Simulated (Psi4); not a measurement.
**SbH3 (stibine) at wB97X/def2-TZVPP (core potential)**

Aim: the vertical ionisation energy of SbH3 (stibine) at wB97X/def2-TZVPP (core potential), from 2 runs. 

The calculation is run with Psi4 1.11.

**Experimental background.**

The values are for the gas and come from reference works. The best established concern the shape of the molecule, a threefold-symmetric pyramid with bond angles close to 90°. Microwave spectroscopy gives an Sb–H bond length of 1.704 Å and an H–Sb–H angle of 91.6° [6]. Other compiled bond lengths are 1.7073 ± 0.0025 Å [5] and, as an effective ground-state (r₀) length, 1.71 Å [4]. Other compiled angles are 91.5° [9] and 91.7° [8]. Among these values the lengths span 0.006 Å and the angles 0.2°. The compiled rotational constant is 2.94 cm⁻¹ [4]. It fits this geometry if it refers to rotation about an axis perpendicular to the threefold axis; the constant about the threefold axis itself would be near 2.8 cm⁻¹.

The four fundamentals are equally well placed. Infrared/Raman spectroscopy of the gas puts the symmetric Sb–H stretch ν₁ at 1891 cm⁻¹ and the degenerate stretch ν₃ at 1894 cm⁻¹, so the two nearly coincide [12]. The same source gives 782 cm⁻¹ for the symmetric deformation ν₂ and 831 cm⁻¹ for the degenerate deformation ν₄ [12]. The compiled values 781.5 and 830.9 cm⁻¹ [10] are the same to within rounding. In SbD₃, ν₄ falls to 593 cm⁻¹ [11], lower by a factor of about 1.4, as expected for a motion carried almost wholly by the light atoms.

The first ionisation energy is 9.54 ± 0.03 eV [7], and the ultraviolet absorption has a maximum at 197 nm [13], or about 6.3 eV. The bond dissociation energy for H₂Sb–H is given as 288.3 kJ/mol [13]; the source heads it as a well depth, but it appears to be a dissociation enthalpy near 298 K. Against a static calculation, anharmonicity places the observed stretching fundamentals some 70 cm⁻¹ below the harmonic wavenumbers, and zero-point energy places the H₂Sb–H dissociation energy at 0 K roughly 20 kJ/mol below the well depth; the enthalpy at 298 K lies roughly 6 kJ/mol above the 0 K value.

The electric dipole moment is small. A compiled value of 0.116 D goes back to work of 1951 [15], and the 0.12 D given elsewhere [14] agrees with it to two figures.

The nuclear quadrupole coupling constants e²Qq are also old, from work of 1955. For SbH₃ they are 458.7 ± 0.8 MHz for ¹²¹Sb and 586.0 ± 0.8 MHz for ¹²³Sb [15]. For SbD₃ they are 465.4 ± 0.8 and 592.8 ± 0.8 MHz [15]. Deuteration thus raises the constant by nearly 7 MHz for either nucleus, well beyond the quoted uncertainties. In both species the ¹²³Sb constant is larger by rather more than a quarter, in keeping with the larger quadrupole moment of that nucleus.

The least settled quantity here is the enthalpy of formation of the gas from the elements. The compiled values of 34.681 kcal/mol at 298.15 K [1] and 145.11 kJ/mol [3] are the same figure in different units. Another compiled value at 298.15 K is 34 kcal/mol [2], lower by about 0.7 kcal/mol, which is more than rounding explains.

Sources

[1] a printed reference work, on standard thermochemical properties of inorganic compounds
[2] a printed reference work, on standard thermodynamic data of elements and inorganic compounds
[3] a printed reference work, on standard thermodynamic data of inorganic and small organic substances
[4] a printed reference work, on rotational constants and geometries of four-atomic molecules
[5] a printed reference work, on bonding and structure of organoarsenic and organoantimony compounds
[6] a printed reference work, on gas-phase molecular structures of inorganic molecules
[7] a printed reference work, on ionisation energies of gas-phase atoms and small molecules
[8] a printed reference work, on bond lengths and angles of gas-phase molecules
[9] a printed reference work, on XH stretching frequencies of simple hydrides
[10] a printed reference work, on vibrational frequencies and rotational constants of small molecules
[11] a printed reference work, on vibrational frequencies of pyramidal XH3 molecules
[12] a printed reference work, on spectroscopy and analysis of organoarsenic and related compounds
[13] a printed reference work, on structure and properties of AH3 type molecules
[14] a printed reference work, on dielectric and dipole properties of inorganic substances
[15] a printed reference work, on properties of arsenic, antimony and bismuth trihydrides

The runs below aren't set against these values.

## 1. The system as given

SbH3: 4 atoms, total charge 0, spin state singlet. SMILES: `[SbH3]`. The shape is that of a PBE0-D4/def2-TZVP optimisation.

Bond lengths: Sb1–H2 1.707 Å, Sb1–H3 1.707 Å, Sb1–H4 1.707 Å. Angles: H2–Sb1–H3 91.4°, H2–Sb1–H4 91.4°, H3–Sb1–H4 91.4°.

## 2. Energy and gradient at wB97X/def2-TZVPP (core potential)

The input, calc.inp:

```
memory 2.2 GB

molecule {
  0 1
  Sb     0.456300    -0.309800    -0.464500
  H      0.843900     0.072200     1.153900
  H     -1.039100    -0.984400     0.008900
  H     -0.261000     1.221900    -0.698300
  symmetry c1
  no_reorient
  no_com
}

set basis def2-TZVPP
set puream true
set e_convergence 1e-09
set d_convergence 1e-08
set scf_type pk
set dft_radial_points 99
set dft_spherical_points 590

E, wfn = gradient('wb97x', return_wfn=True)
oeprop(wfn, 'WIBERG_LOWDIN_INDICES', 'MULLIKEN_CHARGES', 'QUADRUPOLE')
```

On the command line:

```bash
$ psi4 -n 1 calc.inp calc.out
```

calc.out:

```text
[...]
  Running in c1 symmetry.
[...]
  Nuclear repulsion =   22.034308890304267
[...]
  Multiplicity = 1
[...]
  Nalpha       = 13
  Nbeta        = 13
[...]
    Number of basis functions: 92
[...]
   @RKS iter   1:  -241.89965220287880   -1.86116e+00   6.96049e-03 DIIS/ADIIS
[...]
   @RKS iter  11:  -242.07285802444895   -3.63798e-12   4.51638e-09 DIIS
[...]
    Orbital Energies [Eh]
    ---------------------
    Doubly Occupied:
       1A     -5.813408     2A     -4.049328     3A     -4.049328
       4A     -4.043678     5A     -1.412550     6A     -1.412550
       7A     -1.407770     8A     -1.407768     9A     -1.404625
      10A     -0.703214    11A     -0.439650    12A     -0.439642
      13A     -0.356514
[...]
  @RKS Final Energy:  -242.07285802444895
   => Energetics <=
    Nuclear Repulsion Energy =             22.0343088903042670
    One-Electron Energy =                -465.4448442622694984
    Two-Electron Energy =                 215.3359014881917801
    DFT Exchange-Correlation Energy =     -13.9982241406754948
    Empirical Dispersion Energy =           0.0000000000000000
    VV10 Nonlocal Energy =                  0.0000000000000000
    Total Energy =                       -242.0728580244489478
[...]
  -Total Gradient:
     Atom            X                  Y                   Z
    ------   -----------------  -----------------  -----------------
       1        0.002815955551    -0.001897463427    -0.002870323542
       2       -0.000356279933     0.000574128101     0.001381965224
       3       -0.001313461991     0.000031159995     0.000803994097
       4       -0.000910100209     0.001146983343     0.000440832051
[...]
 Multipole Moments:
 ------------------------------------------------------------------------------------
     Multipole            Electronic (a.u.)      Nuclear  (a.u.)        Total (a.u.)
 ------------------------------------------------------------------------------------
 L = 1.  Multiply by 2.5417464519 to convert [e a0] to [Debye]
 Dipole X            :        -18.8759638           18.9703937            0.0944298
 Dipole Y            :         12.8157274          -12.8798064           -0.0640790
 Dipole Z            :         19.2149583          -19.3111113           -0.0961530
 Magnitude           :                                                    0.1492264
 L = 2.  Multiply by 1.3450342976 to convert [e a0^2] to [Debye ang]
 Quadrupole XX       :        -45.0924977           23.7434383          -21.3490594
 Quadrupole XY       :          9.2399698           -8.8791538            0.3608160
[...]
  Mulliken Charges: (a.u.)
   Center  Symbol    Alpha    Beta     Spin     Total
       1    SB    11.36550 11.36550  0.00000  0.26899
       2     H     0.54483  0.54483  0.00000 -0.08967
       3     H     0.54483  0.54483  0.00000 -0.08967
       4     H     0.54483  0.54483  0.00000 -0.08966
   Total alpha = 13.00000, Total beta = 13.00000, Total charge = -0.00000
  Wiberg Bond Indices using Orthogonal Lowdin Orbitals:
[...]
```

Run time: 26 s. Hardware: 1 thread of Intel Xeon Platinum 8259CL at 2.50GHz (Skylake/Cascade Lake), shared host; peak memory 0.96 GiB.

## 3. The doublet cation at the same level

The input, h3sb.xyz:

```xyz
4
H3Sb
Sb     0.456300    -0.309800    -0.464500
H      0.843900     0.072200     1.153900
H     -1.039100    -0.984400     0.008900
H     -0.261000     1.221900    -0.698300
```

The input, calc.py:

```python
import psi4

psi4.set_memory(2200000000)
psi4.set_num_threads(1)
psi4.core.set_output_file('run.log', False)

with open('h3sb.xyz') as f:
    atoms = ''.join(f.readlines()[2:])
geom = psi4.geometry('1 2\n' + atoms + 'symmetry c1')

psi4.set_options({
    'basis': 'def2-TZVPP',
    'reference': 'uks',
    'puream': True,
    'e_convergence': 1e-09,
    'd_convergence': 1e-08,
    'scf_type': 'pk',
    'dft_radial_points': 99,
    'dft_spherical_points': 590,
    'maxiter': 100,
})

energy_value, wavefunction = psi4.gradient("wb97x", return_wfn=True)
psi4.oeprop(wavefunction, "QUADRUPOLE", "DIPOLE", "MAYER_INDICES")
print('gradient / Eh bohr^-1')
print(energy_value.np.round(6))
print(f'energy = {wavefunction.energy():.10f} Eh')
```

On the command line:

```bash
$ python calc.py
```

run.log, cut to the lines that bear on the results:

```text
[...]
    !!!  WARNING: ECP capability is in beta. Please check occupations closely.  !!!
[...]
  Running in c1 symmetry.
[...]
  Nuclear repulsion =   22.034308890304267
[...]
  Multiplicity = 2
[...]
  Nalpha       = 13
  Nbeta        = 12
[...]
    Number of basis functions: 92
[...]
   @UKS iter   1:  -241.62609815675563   -1.56450e+00   5.45775e-03 ADIIS/DIIS
[...]
   @UKS iter  14:  -241.70568906363198   -4.60432e-12   3.91773e-09 DIIS
[...]
   @S^2 Observed:                7.532787956E-01
[...]
  @UKS Final Energy:  -241.70568906363198
   => Energetics <=
    Nuclear Repulsion Energy =             22.0343088903042670
    One-Electron Energy =                -457.9271386589778103
    Two-Electron Energy =                 208.0590937311598054
    DFT Exchange-Correlation Energy =     -13.8719530261182360
    Empirical Dispersion Energy =           0.0000000000000000
    VV10 Nonlocal Energy =                  0.0000000000000000
    Total Energy =                       -241.7056890636319793
[...]
  -Total Gradient:
     Atom            X                  Y                   Z
    ------   -----------------  -----------------  -----------------
       1        0.033531280173    -0.022759089692    -0.034139868187
       2       -0.015855678396     0.007715280996     0.006616240084
       3       -0.006945296521     0.012704863105     0.012039861802
       4       -0.010627324737     0.002264848861     0.015373063647
[...]
 Multipole Moments:
 ------------------------------------------------------------------------------------
     Multipole            Electronic (a.u.)      Nuclear  (a.u.)        Total (a.u.)
 ------------------------------------------------------------------------------------
 L = 1.  Multiply by 2.5417464519 to convert [e a0] to [Debye]
 Dipole X            :          2.6985053           -2.7196881           -0.0211828
 Dipole Y            :         -1.8320758            1.8464553            0.0143795
 Dipole Z            :         -2.7471658            2.7687143            0.0215484
 Magnitude           :                                                    0.0334636
 L = 2.  Multiply by 1.3450342976 to convert [e a0^2] to [Debye ang]
 Quadrupole XX       :        -26.4869974           10.1865486          -16.3004489
 Quadrupole XY       :         -0.5273107            0.3252006           -0.2021101
[...]
```

Standard output:

```text
gradient / Eh bohr^-1
[[ 0.033531 -0.022759 -0.03414 ]
 [-0.015856  0.007715  0.006616]
 [-0.006945  0.012705  0.01204 ]
 [-0.010627  0.002265  0.015373]]
energy = -241.7056890636 Eh
```

Run time: 36 s. Hardware: 1 thread of Intel Xeon Platinum 8259CL at 2.50GHz (Skylake/Cascade Lake), shared host; peak memory 0.96 GiB.

## 4. Results

Level: wB97X/def2-TZVPP (core potential).

| quantity | value |
| --- | --- |
| singlet SbH3: total energy | -242.07286 Eh |
| singlet SbH3: dipole moment | 0.38 D |
| singlet SbH3: HOMO energy | -9.70 eV |
| singlet SbH3: LUMO energy | 1.78 eV |
| singlet SbH3: HOMO–LUMO gap | 11.48 eV |
| singlet SbH3: largest force on an atom | 0.229 eV/Å |
| doublet cation: total energy | -241.70569 Eh |
| doublet cation: HOMO energy (highest over α and β) | -17.75 eV |
| doublet cation: LUMO energy (lowest over α and β) | -10.52 eV |
| doublet cation: ⟨S²⟩ | 0.753 |
| doublet cation: largest force on an atom | 2.725 eV/Å |
| vertical ionisation energy (to the doublet cation) | 9.991 eV |

In words: Removing an electron at fixed nuclei costs 9.99 eV (964 kJ/mol). The negative HOMO energy of the first species, 9.70 eV, lies 0.29 eV below that difference.
